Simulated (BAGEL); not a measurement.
# F2 (fluorine) at HF/6-31G(d) (density fitting with qzvpp-jkfit, spherical functions)

Aim: the vertical singlet–triplet gap of F2 (fluorine) at HF/6-31G* (density fitting with qzvpp-jkfit, spherical functions), from 2 runs. 

The results are computed with BAGEL 1.2.2.

2 further runs of the same task are left out: 2 set aside as unsound or not needed. Runs told in other sessions of the task aren't counted.

**What is known from experiment.**

The values below, for gaseous F₂ in its electronic ground state, are compiled in reference works and serve as a guide rather than as fine tests. The bond dissociation energy is given as 37.8 kcal/mol at 298 K [1], 156 kJ/mol [3] and 1.66 eV [2]. The last exceeds the usual zero-kelvin value of 1.60 eV by about the zero-point energy. A static calculation without spin–orbit coupling gives a well deeper than the zero-kelvin dissociation energy by about 0.09 eV: some 0.06 eV is zero-point energy, and 0.03 eV comes from the spin–orbit lowering of the two separated atoms. The dissociation enthalpy at 298 K lies about 0.04 eV above the zero-kelvin value.

The equilibrium bond length is 1.4119 Å from Raman spectroscopy [4], also listed as 1.41 Å [2]. An old value of 1.435 Å [5] is too long. The rotational constant, 0.89 cm⁻¹ [9], agrees with the shorter distance; the longer one would give about 0.86 cm⁻¹.

For the stretching vibration, the harmonic constant is 916.6 cm⁻¹ [2], and this is the number to set beside a harmonic calculation. An older value of 892 cm⁻¹ [8] lies near the observed fundamental, which anharmonicity places some 20 cm⁻¹ below the harmonic constant.

The first ionisation energy is 15.686 eV [2] or, rounded, 15.7 eV [6]; an old value of 15.83 eV [7] is high against the usual 15.7 eV. The electron affinity is 2.96 eV [10], an older value slightly below the usual 3.0–3.1 eV. It is to be compared with a calculation in which the anion is relaxed to its own, much longer bond length. The polarizability volume is 1.3 Å³ [11], a rounded older value.

Sources

[1] a printed reference work, on bond dissociation energies of gaseous molecules
[2] a printed reference work, on atomic polarizabilities and spectroscopic constants of diatomic molecules
[3] a printed reference work, on preparation and properties of halogen fluorides
[4] a printed reference work, on bond lengths and angles of gas-phase inorganic molecules
[5] a printed reference work, on semiempirical orbital calculations compared with observed diatomic molecules
[6] a printed reference work, on Hartree-Fock wave functions of diatomic molecules
[7] a printed reference work, on ionisation energies of atoms and small molecules
[8] a printed reference work, on real-space finite-difference calculations of diatomic molecules
[9] a printed reference work, on rotational energy levels and spectroscopy of linear molecules
[10] a printed reference work, on molecular dipole moments, polarizabilities and electron affinities
[11] a printed reference work, on intermolecular forces, dipole moments and molecular polarizabilities

This is context; the session makes no direct comparison.

### Step 1. The molecule

The species is F2 (2 atoms), meant as a singlet with charge 0. As SMILES, `FF`. The coordinates come from a PBE0-D4/def2-TZVP relaxation.

Bond lengths: F1–F2 1.376 Å.

### Step 2. The energy at HF/6-31G(d) (density fitting with qzvpp-jkfit, spherical functions)

job.json

```json
{ "bagel" : [

{
  "title" : "molecule",
  "basis" : "6-31gs.json",
  "df_basis" : "qzvpp-jkfit",
  "angstrom" : true,
  "geometry" : [
    { "atom" : "F", "xyz" : [   -0.583900,    0.212400,   -0.295000 ] },
    { "atom" : "F", "xyz" : [    0.583900,   -0.212400,    0.295000 ] }
  ]
},
{
  "title" : "hf",
  "charge" : 0
},
{
  "title" : "print",
  "file" : "orbitals.molden",
  "orbitals" : true
}

]}
```

The basis set 6-31G* is read from a file made from the Basis Set Exchange's data (not shown).

Command:

```console
$ BAGEL_NUM_THREADS=1 BAGEL job.json > job.out
```

Output:

```text
* using 1 threads per process

  ===============================================================
  ===============================================================

  *** Geometry ***

  { "atom" : "F", "xyz" : [     -1.103411,      0.401378,     -0.557469 ] },
  { "atom" : "F", "xyz" : [      1.103411,     -0.401378,      0.557469 ] },

  Number of auxiliary basis functions:      154

  Since a DF basis is specified, we compute 2- and 3-index integrals:
    o Being stored without compression. Storage requirement is 0.001 GB

  Number of basis functions:       28
  Number of electrons      :       18

    * METHOD: MOLECULE                             0.02

  *** RHF ***

  === Nuclear Repulsion ===
    31.1594507482

      * DIIS with orbital gradients will be used.

  === RHF iteration (6-31gs.json) ===
      0       -198.65262503          0.01890607           0.00
      1       -198.67142006          0.00397744           0.00
      2       -198.67256381          0.00090735           0.00
      3       -198.67263210          0.00021210           0.00
      4       -198.67263597          0.00002257           0.00
      5       -198.67263601          0.00000140           0.00
      6       -198.67263601          0.00000025           0.00
      7       -198.67263601          0.00000001           0.00
      8       -198.67263601          0.00000000           0.00
    * SCF iteration converged.

    * Permanent dipole moment:
           (    0.000000,    -0.000000,     0.000000) a.u.

    * METHOD: HF                                   0.03

    * METHOD: PRINT                                0.00

  ===============================================================
```

Run time: 0.18 s. Hardware: 1 thread of Arm Neoverse V1, shared host.

### Step 3. The triplet

input.json

```json
{ "bagel": [

{
  "title": "molecule",
  "basis": "6-31gs.json",
  "df_basis": "qzvpp-jkfit",
  "angstrom": true,
  "geometry": [
    { "atom": "F", "xyz": [      -0.583900,       0.212400,      -0.295000 ] },
    { "atom": "F", "xyz": [       0.583900,      -0.212400,       0.295000 ] }
  ]
},

{
  "title": "uhf",
  "nopen": 2
},

{
  "title": "print",
  "file": "orbitals.molden",
  "orbitals": true
}

]}
```

The basis set 6-31G* is read from a file made from the Basis Set Exchange's data (not shown).

Command:

```console
$ BAGEL_NUM_THREADS=1 BAGEL input.json > input.out
```

Output:

```text
* using 1 threads per process

  ===============================================================
  ===============================================================

  *** Geometry ***

  { "atom" : "F", "xyz" : [     -1.103411,      0.401378,     -0.557469 ] },
  { "atom" : "F", "xyz" : [      1.103411,     -0.401378,      0.557469 ] },

  Number of auxiliary basis functions:      154

  Since a DF basis is specified, we compute 2- and 3-index integrals:
    o Being stored without compression. Storage requirement is 0.001 GB

  Number of basis functions:       28
  Number of electrons      :       18

    * METHOD: MOLECULE                             0.02

  *** Open-shell HF ***

  === Nuclear Repulsion ===
    31.1594507482

      * DIIS with orbital gradients will be used.

  === UHF iteration (6-31gs.json) ===
      0       -198.50971833          0.02914613           0.00
      1       -198.54528599          0.00932327           0.00
      2       -198.54968143          0.00353004           0.00
      3       -198.55032105          0.00069042           0.00
      4       -198.55052692          0.00015495           0.00
      5       -198.55053818          0.00003358           0.00
      6       -198.55053868          0.00000229           0.00
      7       -198.55053869          0.00000058           0.00
      8       -198.55053869          0.00000009           0.00
      9       -198.55053869          0.00000003           0.00
     10       -198.55053869          0.00000001           0.00
    * SCF iteration converged.

    * S^2 (UHF) is 2.0268

    * Permanent dipole moment:
           (    0.000000,    -0.000000,     0.000000) a.u.

    * METHOD: UHF                                  0.05

    * METHOD: PRINT                                0.00

  ===============================================================
```

Run time: 0.2 s. Hardware: 1 thread of Arm Neoverse V1, shared host.

### Step 4. Summary of results

At HF/6-31G* (density fitting with qzvpp-jkfit, spherical functions):

| quantity | value |
| --- | --- |
| singlet: total energy | -198.67264 Eh |
| singlet: dipole moment | 0.00 D |
| singlet: HOMO energy | -17.68 eV |
| singlet: LUMO energy | 3.77 eV |
| singlet: HOMO–LUMO gap | 21.45 eV |
| triplet: total energy | -198.55054 Eh |
| triplet: dipole moment | 0.00 D |
| triplet: ⟨S²⟩ | 2.027 |
| vertical energy of the triplet above the singlet | 3.322 eV |

**Reading.** At this shape the triplet lies 3.32 eV (321 kJ/mol) above the singlet.
